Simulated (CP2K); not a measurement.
**PBE/TZV2P-MOLOPT-PBE-GTH (core potential) run of GeO (SMILES [O]=[Ge])**

What is the vertical ionisation energy of GeO at PBE/TZV2P-MOLOPT-PBE-GTH (core potential)? 

The calculation is run with CP2K 2026.2.

8 further runs of the same task are left out: 6 that didn't finish, 2 set aside as unsound or not needed.

**Experimental background.**

Germanium monoxide is a closed-shell diatomic with ten valence electrons, isovalent with CO and SiO, and it has a short, strong and polar multiple bond.

The equilibrium Ge–O distance in the X ¹Σ⁺ ground state, compiled from spectroscopy, is 1.625 Å [2]. Two other reference works give 1.651 Å [3] and 1.650 Å [4] for the gaseous molecule. These are old values, too long by about 0.03 Å, and the shorter distance is the one to set beside a computed equilibrium geometry.

The harmonic wavenumber ωₑ of the ground state is 986.49 cm⁻¹, also a compiled spectroscopic value [2]. The observed stretching fundamental of ⁷⁴Ge¹⁶O in an inert gas matrix is 973 cm⁻¹ [5]. The two are different quantities: anharmonicity lowers the fundamental by roughly 9 cm⁻¹, and the matrix can shift it further. A harmonic calculation therefore belongs beside ωₑ.

For the strength of the bond, reference works give 669 kJ/mol [6] and, in an older compilation, a dissociation energy of 6.89 eV [7]; on a common scale they differ by about 4 kJ/mol. Both are somewhat higher than the later accepted value of roughly 660 kJ/mol. The polarity of the bond appears in a total dipole moment of 3.282 D for the gaseous molecule [1].

The compiled standard entropy of the gas, 219.91 J/(mol K) [8], is an old value, lower than later tables by about 4 J/(mol K).

Sources

[1] a printed reference work, on electric dipole moments of small molecules
[2] a printed reference work, on spectroscopic constants of ground-state diatomic molecules
[3] a printed reference work, on bond energies and lengths of gaseous monoxides
[4] a printed reference work, on bond properties of heteronuclear diatomic molecules
[5] a printed reference work, on vibrational frequencies of diatomic molecules and radicals
[6] a printed reference work, on melting points, boiling points and bond dissociation energies
[7] a printed reference work, on electron affinities and diatomic molecule dissociation energies
[8] a printed reference work, on germanium electrode potentials and thermodynamic data

This is context; the session makes no direct comparison.

### Step 1. Starting point

GeO: 2 atoms, total charge 0, spin state singlet. SMILES: `[O]=[Ge]`. Geometry: relaxed at PBE0-D4/def2-TZVP.

Bond lengths: O1–Ge2 1.623 Å.

### Step 2. The energy at PBE/TZV2P-MOLOPT-PBE-GTH (core potential)

mol.inp

```
&GLOBAL
    PROJECT_NAME mol
    RUN_TYPE ENERGY
    PRINT_LEVEL MEDIUM
&END GLOBAL
&FORCE_EVAL
    METHOD Quickstep
    &DFT
        BASIS_SET_FILE_NAME BASIS_MOLOPT_UZH
        POTENTIAL_FILE_NAME POTENTIAL_UZH
        &QS
            METHOD GPW
            EPS_DEFAULT 1.0E-10
        &END QS
        ! real-space grids
        &MGRID
            CUTOFF 400
            REL_CUTOFF 50
            NGRIDS 4
        &END MGRID
        ! no periodic images
        &POISSON
            PERIODIC NONE
            POISSON_SOLVER MULTIPOLE
        &END POISSON
        &SCF
            SCF_GUESS ATOMIC
            EPS_SCF 1.0E-06
            MAX_SCF 40
            &OT
                MINIMIZER CG
                PRECONDITIONER FULL_SINGLE_INVERSE
            &END OT
            &OUTER_SCF
                EPS_SCF 1.0E-06
                MAX_SCF 10
            &END OUTER_SCF
        &END SCF
        ! functional
        &XC
            &XC_FUNCTIONAL PBE
            &END XC_FUNCTIONAL
        &END XC
        &PRINT
            &MOMENTS
                PERIODIC F
                REFERENCE COM
                MAX_MOMENT 1
            &END MOMENTS
            &MO_CUBES
                NLUMO 3
                NHOMO -1
                WRITE_CUBE F
            &END MO_CUBES
            &HIRSHFELD OFF
            &END HIRSHFELD
        &END PRINT
    &END DFT
    &SUBSYS
        &CELL
            ABC 7 7 8.6
            PERIODIC NONE
        &END CELL
        &COORD
            O      3.500000     3.500000     3.488715
            Ge     3.500000     3.500000     5.111285
        &END COORD
        &KIND O
            BASIS_SET TZV2P-MOLOPT-PBE-GTH-q6
            POTENTIAL GTH-PBE-q6
        &END KIND
        &KIND Ge
            BASIS_SET TZV2P-MOLOPT-PBE-GTH-q4
            POTENTIAL GTH-PBE-q4
        &END KIND
    &END SUBSYS
&END FORCE_EVAL
```

The run is started by

```
$ OMP_NUM_THREADS=1 cp2k.psmp -i mol.inp -o mol.out
```

What it wrote:

```text
CP2K| version string:                                       CP2K version 2026.2
[...]
 GLOBAL| Method name                                                        CP2K
[...]
 GLOBAL| Run type                                                         ENERGY
[...]
 DFT| Spin restricted Kohn-Sham (RKS) calculation                            RKS
 DFT| Multiplicity                                                             1
[...]
 DFT| Charge                                                                   0
[...]
 FUNCTIONAL| PBE:
 QS| Method:                                                                 GPW
[...]
 QS| Density cutoff [a.u.]:                                                200.0
[...]
 QS| Relative density cutoff [a.u.]:                                        25.0
[...]
                             - Atoms:                                          2
[...]
                             - Spherical basis functions:                     58
[...]
 Number of electrons:                                                         10
[...]
     1 OT CG       0.80E-01    0.6     0.17751566       -19.4372769213 -1.94E+01
[...]
    22 OT CG       0.69E-01    0.6     0.00000080       -19.9110735400 -1.31E-11
  *** SCF run converged in    22 steps ***
[...]
  Overlap energy of the core charge distribution:               0.00000183951001
  Self energy of the core charge distribution:                -49.89317694258566
  Core Hamiltonian energy:                                     13.57272708130400
  Hartree energy:                                              20.94843875510233
  Exchange-correlation energy:                                 -4.53906427330855
  Total energy:                                               -19.91107353997787
[...]
                     Mulliken Population Analysis
 #  Atom  Element  Kind  Atomic population                           Net charge
       1     O        1          6.712072                             -0.712072
       2     Ge       2          3.287928                              0.712072
 # Total charge                             10.000000                 -0.000000
[...]
  Dipole moment [Debye]
    X=  0.2458842E-05 Y= -0.5835097E-05 Z=  0.3187024E+01  Total=      3.1870237
[...]
 HOMO - LUMO gap [eV] :    4.394057
 ENERGY| Total FORCE_EVAL ( QS ) energy [hartree]            -19.911073539977867
[...]
```

Run time: 23 s. Hardware: 1 thread of Arm Neoverse V1, shared host; peak memory 0.44 GiB.

### Step 3. The doublet cation

calc.inp

```
&FORCE_EVAL
   METHOD QUICKSTEP
   &DFT
      BASIS_SET_FILE_NAME BASIS_MOLOPT_UZH
      POTENTIAL_FILE_NAME POTENTIAL_UZH
      CHARGE 1
      MULTIPLICITY 2
      UNRESTRICTED_KOHN_SHAM T
      &QS
         METHOD GPW
         EPS_DEFAULT 1.0E-10
      &END QS
      &MGRID
         CUTOFF 400
         REL_CUTOFF 50
         NGRIDS 4
      &END MGRID
      ! isolated system
      &POISSON
         PERIODIC NONE
         POISSON_SOLVER MULTIPOLE
      &END POISSON
      &SCF
         SCF_GUESS ATOMIC
         EPS_SCF 1.0E-06
         MAX_SCF 40
         &OT ON
            MINIMIZER DIIS
            PRECONDITIONER FULL_ALL
         &END OT
         &OUTER_SCF
            EPS_SCF 1.0E-06
            MAX_SCF 8
         &END OUTER_SCF
      &END SCF
      ! functional
      &XC
         &XC_FUNCTIONAL PBE
         &END XC_FUNCTIONAL
      &END XC
      ! extra output
      &PRINT
         &MOMENTS
            PERIODIC F
            REFERENCE COM
            MAX_MOMENT 1
         &END MOMENTS
         &MO_CUBES
            NLUMO 1
            NHOMO -1
            WRITE_CUBE F
         &END MO_CUBES
         &HIRSHFELD OFF
         &END HIRSHFELD
      &END PRINT
   &END DFT
   ! atoms, cell and kinds
   &SUBSYS
      ! vacuum box
      &CELL
         ABC [angstrom] 7 7 8.6
         PERIODIC NONE
      &END CELL
      &COORD
         UNIT bohr
         O      0.0000000     0.0000000    -0.0435393
         Ge     0.0000000     0.0000000     3.0226736
      &END COORD
      &TOPOLOGY
         &CENTER_COORDINATES
         &END CENTER_COORDINATES
      &END TOPOLOGY
      &KIND O
         BASIS_SET TZV2P-MOLOPT-PBE-GTH-q6
         POTENTIAL GTH-PBE-q6
      &END KIND
      &KIND Ge
         BASIS_SET TZV2P-MOLOPT-PBE-GTH-q4
         POTENTIAL GTH-PBE-q4
      &END KIND
   &END SUBSYS
&END FORCE_EVAL

&GLOBAL
   PROJECT calc
   RUN_TYPE ENERGY
   PRINT_LEVEL MEDIUM
&END GLOBAL
```

The run is started by

```
$ OMP_NUM_THREADS=1 cp2k.psmp -i calc.inp > calc.out 2>&1
```

What it wrote:

```text
CP2K| version string:                                       CP2K version 2026.2
[...]
 GLOBAL| Method name                                                        CP2K
[...]
 GLOBAL| Run type                                                         ENERGY
[...]
 DFT| Spin unrestricted (spin-polarized) Kohn-Sham calculation               UKS
 DFT| Multiplicity                                                             2
[...]
 DFT| Charge                                                                   1
[...]
 FUNCTIONAL| PBE:
 QS| Method:                                                                 GPW
[...]
 QS| Density cutoff [a.u.]:                                                200.0
[...]
 QS| Relative density cutoff [a.u.]:                                        25.0
[...]
                             - Atoms:                                          2
[...]
                             - Spherical basis functions:                     58
[...]
 Number of electrons:                                                          5
[...]
     1 OT DIIS     0.15E+00    0.9     0.06507844       -19.1793206561 -1.92E+01
[...]
    30 OT DIIS     0.15E+00    1.0     0.00000092       -19.5091251823 -2.10E-09
  *** SCF run converged in    30 steps ***
[...]
  Overlap energy of the core charge distribution:               0.00000183951055
  Self energy of the core charge distribution:                -49.89317694258566
  Core Hamiltonian energy:                                     13.27405034702545
  Hartree energy:                                              21.36414289978677
  Exchange-correlation energy:                                 -4.25414332602877
  Total energy:                                               -19.50912518229166
[...]
                     Mulliken Population Analysis
 #  Atom  Element  Kind  Atomic population (alpha,beta) Net charge  Spin moment
       1     O        1         3.543468     2.893758    -0.437226     0.649710
       2     Ge       2         1.456532     1.106242     1.437226     0.350290
 # Total charge and spin        5.000000     4.000000     1.000000     1.000000
[...]
  Dipole moment [Debye]
    X=  0.3284593E-05 Y= -0.3511094E-04 Z=  0.2828547E+01  Total=      2.8285468
[...]
 HOMO - LUMO gap [eV] :    0.916406
 ENERGY| Total FORCE_EVAL ( QS ) energy [hartree]            -19.509125182291658
[...]
```

It took 32 s on 1 thread of Arm Neoverse V1, shared host; peak memory 0.54 GiB.

### Step 4. Outcome

At PBE/TZV2P-MOLOPT-PBE-GTH (core potential):

```
                                          quantity         value
                         singlet GeO: total energy  -19.91107 Eh
                        singlet GeO: dipole moment        3.19 D
                          singlet GeO: HOMO energy      -7.15 eV
                          singlet GeO: LUMO energy      -2.75 eV
                        singlet GeO: HOMO–LUMO gap       4.39 eV
                      doublet cation: total energy  -19.50913 Eh
doublet cation: HOMO energy (highest over α and β)     -15.60 eV
 doublet cation: LUMO energy (lowest over α and β)     -14.68 eV
                              doublet cation: ⟨S²⟩         0.757
vertical ionisation energy (to the doublet cation)     10.938 eV
```

In words: Removing an electron at fixed nuclei costs 10.94 eV (252 kcal/mol). −ε(HOMO) before ionisation, 7.15 eV, is 3.79 eV below this ionisation energy.
